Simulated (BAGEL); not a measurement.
# HF/cc-pVTZ (density fitting with cc-pvtz-jkfit) run of C3H6 (cyclopropane)

What is the vertical ionisation energy of C3H6 (cyclopropane) at HF/cc-pVTZ (density fitting with cc-pvtz-jkfit)? 

The calculation is run with BAGEL 1.2.2.

4 further runs of the same task are left out: 1 that didn't finish, 3 set aside as unsound or not needed.

**What is known from experiment.**

Q: What is known of its heat of combustion and formation?
A: Reference works give a combustion enthalpy of −2091.3 kJ/mol, with carbon dioxide gas and liquid water as products [4][5]; one of them refers it to 298.15 K [5]. A third compilation gives −499.89 kcal/mol from combustion calorimetry [6], which is the same to within about 0.3 kJ/mol after conversion. A calculation with gaseous water must allow for condensation, which makes the measured reaction more exothermic by roughly 44 kJ per mole of water. The compiled standard enthalpy of formation of the gas is 53.3 kJ/mol, and its standard entropy is 237.6 J/(K mol) [1].

Q: How long is the C–H bond?
A: A compiled value is 1.089 Å [2]. Anharmonic vibration makes an averaged C–H distance longer than the equilibrium one, typically by 0.01 to 0.02 Å, so a static optimisation should give a slightly shorter bond.

Q: How readily does it lose an electron or take up a proton?
A: The compiled first ionization energy is 9.86 eV [3]. It is adiabatic, so it is to be compared with the difference between the relaxed molecule and the relaxed cation, not with a vertical transition. The gas-phase proton affinity is compiled as 179.8 kcal/mol, on an older scale and for the cyclic protonated product, not a ring-opened cation [11].

Q: What does NMR show?
A: Compiled data put the ring protons at 0.2 ppm [9], well upfield of ordinary alkane CH₂ groups. The one-bond C–H coupling is 161.0 Hz [7]. Between protons, the geminal coupling is −4.3 Hz, and the vicinal couplings are 8.97 Hz (cis) and 5.58 Hz (trans) [8]; these were probably measured in the liquid or in solution, not in the gas.

Q: How polarisable is the molecule?
A: A reference work gives a mean static polarisability of 6.3 × 10⁻⁴⁰ C² m² J⁻¹, derived from the dielectric constant [10]. It includes the vibrational (atomic) polarisation, so a purely electronic calculation leaves out part of it.

Sources

[1] a printed reference work, on standard thermodynamic data of inorganic and organic substances
[2] a printed reference work, on semiempirical molecular orbital calculations of molecular geometries
[3] a printed reference work, on ionization energies and electron affinities of organic molecules
[4] a printed reference work, on combustion and vaporisation enthalpies of simple compounds
[5] a printed reference work, on standard thermochemical data of inorganic and organic substances
[6] a printed reference work, on heats of combustion of organic compounds
[7] a printed reference work, on carbon-13 NMR shifts and coupling constants
[8] a printed reference work, on proton NMR spin systems and coupling constants
[9] a printed reference work, on proton NMR shifts, units and azeotrope tables
[10] a printed reference work, on molecular polarisabilities and hyperpolarisabilities of small molecules
[11] a printed reference work, on ion-molecule reactions and isomeric ion reactivity

The runs below aren't set against these values.

**1. Starting point**

C3H6 has 9 atoms, charge 0, and is taken as a singlet. SMILES: `C1CC1`. Geometry: relaxed at PBE0-D4/def2-TZVP.

Bond lengths: C1–C2 1.497 Å, C1–C3 1.497 Å, C2–C3 1.497 Å, C1–H4 1.083 Å, C1–H5 1.083 Å, C2–H6 1.083 Å, C2–H7 1.083 Å, C3–H8 1.083 Å, C3–H9 1.083 Å. Some angles: C1–C2–C3 60.0°, C2–C1–C3 60.0°, C1–C3–C2 60.0°, C1–C2–H6 118.0°, C1–C2–H7 118.0°, C3–C2–H6 118.0°, C3–C2–H7 118.0°, C2–C1–H4 118.0°, C2–C1–H5 118.0°, C3–C1–H4 118.0°.

**2. A single-point energy at HF/cc-pVTZ (density fitting with cc-pvtz-jkfit)**

File hf.json:

```json
{ "bagel" : [

{
  "title" : "molecule",
  "basis" : "cc-pvtz.json",
  "df_basis" : "cc-pvtz-jkfit",
  "geometry" : [
    { "atom" : "C", "xyz" : [ -0.97868916,  0.03647171, -1.29635212 ] },
    { "atom" : "C", "xyz" : [  1.38346850,  0.88741539,  0.00736993 ] },
    { "atom" : "C", "xyz" : [ -0.34903242, -0.95298888,  1.27821075 ] },
    { "atom" : "H", "xyz" : [ -2.51976081,  1.37231911, -1.46227008 ] },
    { "atom" : "H", "xyz" : [ -0.79330703, -1.23663678, -2.88750152 ] },
    { "atom" : "H", "xyz" : [  1.44771918,  2.80189692,  0.72735559 ] },
    { "atom" : "H", "xyz" : [  3.17436194,  0.19275206, -0.69749791 ] },
    { "atom" : "H", "xyz" : [  0.26456166, -2.89865090,  1.43675877 ] },
    { "atom" : "H", "xyz" : [ -1.46208110, -0.28988399,  2.86199022 ] }
  ]
},
{
  "title" : "hf"
},
{
  "title" : "print",
  "file" : "orbitals.molden",
  "orbitals" : true
}

]}
```

The basis set cc-pVTZ is read from a file made from the Basis Set Exchange's data (not shown).

Run with:

```console
$ BAGEL_NUM_THREADS=1 BAGEL hf.json > hf.out
```

What it wrote:

```text
* using 1 threads per process

  ===============================================================
  ===============================================================

  *** Geometry ***

  { "atom" : "C", "xyz" : [     -0.978689,      0.036472,     -1.296352 ] },
  { "atom" : "C", "xyz" : [      1.383468,      0.887415,      0.007370 ] },
  { "atom" : "C", "xyz" : [     -0.349032,     -0.952989,      1.278211 ] },
  { "atom" : "H", "xyz" : [     -2.519761,      1.372319,     -1.462270 ] },
  { "atom" : "H", "xyz" : [     -0.793307,     -1.236637,     -2.887502 ] },
  { "atom" : "H", "xyz" : [      1.447719,      2.801897,      0.727356 ] },
  { "atom" : "H", "xyz" : [      3.174362,      0.192752,     -0.697498 ] },
  { "atom" : "H", "xyz" : [      0.264562,     -2.898651,      1.436759 ] },
  { "atom" : "H", "xyz" : [     -1.462081,     -0.289884,      2.861990 ] },

  Number of auxiliary basis functions:      417

  Since a DF basis is specified, we compute 2- and 3-index integrals:
    o Being stored without compression. Storage requirement is 0.101 GB

  Number of basis functions:      174
  Number of electrons      :       24

    * METHOD: MOLECULE                             0.63

  *** RHF ***

  === Nuclear Repulsion ===
    76.0739090473

      * DIIS with orbital gradients will be used.

  === RHF iteration (cc-pvtz.json) ===
      0       -116.95599632          0.01527266           0.11
      1       -117.07350587          0.00698684           0.12
      2       -117.09950341          0.00166644           0.22
      3       -117.10111294          0.00021563           0.18
      4       -117.10114701          0.00003679           0.20
      5       -117.10114890          0.00000582           0.19
      6       -117.10114895          0.00000146           0.16
      7       -117.10114895          0.00000020           0.11
      8       -117.10114895          0.00000005           0.14
      9       -117.10114895          0.00000001           0.18
    * SCF iteration converged.

    * Permanent dipole moment:
           (   -0.000008,     0.000011,     0.000010) a.u.

    * METHOD: HF                                   1.93

    * METHOD: PRINT                                0.11

  ===============================================================
```

Wall time 3.3 s (1 thread of Intel Xeon Platinum 8259CL at 2.50GHz (Skylake/Cascade Lake), shared host); peak memory 0.19 GiB.

**3. The doublet cation at the same level**

File input.json:

```json
{ "bagel": [

{
  "title": "molecule",
  "basis": "cc-pvtz.json",
  "df_basis": "cc-pvtz-jkfit",
  "geometry": [
    { "atom": "C", "xyz": [ -0.97868916,  0.03647171, -1.29635212 ] },
    { "atom": "C", "xyz": [  1.38346850,  0.88741539,  0.00736993 ] },
    { "atom": "C", "xyz": [ -0.34903242, -0.95298888,  1.27821075 ] },
    { "atom": "H", "xyz": [ -2.51976081,  1.37231911, -1.46227008 ] },
    { "atom": "H", "xyz": [ -0.79330703, -1.23663678, -2.88750152 ] },
    { "atom": "H", "xyz": [  1.44771918,  2.80189692,  0.72735559 ] },
    { "atom": "H", "xyz": [  3.17436194,  0.19275206, -0.69749791 ] },
    { "atom": "H", "xyz": [  0.26456166, -2.89865090,  1.43675877 ] },
    { "atom": "H", "xyz": [ -1.46208110, -0.28988399,  2.86199022 ] }
  ]
},
{
  "title": "rohf",
  "charge": 1,
  "nopen": 1
},
{
  "title": "print",
  "file": "orbitals.molden",
  "orbitals": true
}

]}
```

The basis set cc-pVTZ is read from a file made from the Basis Set Exchange's data (not shown).

Run with:

```console
$ BAGEL_NUM_THREADS=1 BAGEL input.json > input.out
```

What it wrote:

```text
* using 1 threads per process

  ===============================================================
  ===============================================================

  *** Geometry ***

  { "atom" : "C", "xyz" : [     -0.978689,      0.036472,     -1.296352 ] },
  { "atom" : "C", "xyz" : [      1.383468,      0.887415,      0.007370 ] },
  { "atom" : "C", "xyz" : [     -0.349032,     -0.952989,      1.278211 ] },
  { "atom" : "H", "xyz" : [     -2.519761,      1.372319,     -1.462270 ] },
  { "atom" : "H", "xyz" : [     -0.793307,     -1.236637,     -2.887502 ] },
  { "atom" : "H", "xyz" : [      1.447719,      2.801897,      0.727356 ] },
  { "atom" : "H", "xyz" : [      3.174362,      0.192752,     -0.697498 ] },
  { "atom" : "H", "xyz" : [      0.264562,     -2.898651,      1.436759 ] },
  { "atom" : "H", "xyz" : [     -1.462081,     -0.289884,      2.861990 ] },

  Number of auxiliary basis functions:      417

  Since a DF basis is specified, we compute 2- and 3-index integrals:
    o Being stored without compression. Storage requirement is 0.101 GB

  Number of basis functions:      174
  Number of electrons      :       24

    * METHOD: MOLECULE                             0.56

  *** Open-shell HF ***

  === Nuclear Repulsion ===
    76.0739090473

      * DIIS with orbital gradients will be used.

  === ROHF iteration (cc-pvtz.json) ===
      0       -116.64808163          0.01974929           0.23
      1       -116.72922539          0.00581435           0.29
      2       -116.73632290          0.00222824           0.25
      3       -116.73732596          0.00082631           0.31
      4       -116.73755184          0.00019735           0.46
      5       -116.73759674          0.00005720           0.33
      6       -116.73761184          0.00001970           0.32
      7       -116.73761429          0.00000980           0.25
      8       -116.73761480          0.00000415           0.25
      9       -116.73761502          0.00000232           0.29
[... 54 lines of this table left out ...]
     64       -116.73761636          0.00000005           0.25
     65       -116.73761636          0.00000009           0.26
     66       -116.73761636          0.00000011           0.25
     67       -116.73761636          0.00000001           0.25
    * SCF iteration converged.

    * S^2 (ROHF) is 0.7500

    * Permanent dipole moment:
           (    0.049171,     0.119214,    -0.158744) a.u.

    * METHOD: ROHF                                19.83

    * METHOD: PRINT                                0.05

  ===============================================================
```

Run time: 21 s. Hardware: 1 thread of Intel Xeon Platinum 8259CL at 2.50GHz (Skylake/Cascade Lake), shared host; peak memory 0.19 GiB.

**4. Outcome**

Level: HF/cc-pVTZ (density fitting with cc-pvtz-jkfit).

| quantity | value |
| --- | --- |
| singlet C3H6: total energy | -117.10115 Eh |
| singlet C3H6: dipole moment | 0.00 D |
| singlet C3H6: HOMO energy | -11.44 eV |
| singlet C3H6: LUMO energy | 4.13 eV |
| singlet C3H6: HOMO–LUMO gap | 15.57 eV |
| doublet cation: total energy | -116.73762 Eh |
| doublet cation: ⟨S²⟩ | 0.750 |
| vertical ionisation energy (to the doublet cation) | 9.892 eV |

**Reading.** Removing an electron at fixed nuclei costs 9.89 eV (228 kcal/mol). The negative HOMO energy of the first species, 11.44 eV, lies 1.55 eV above that difference.
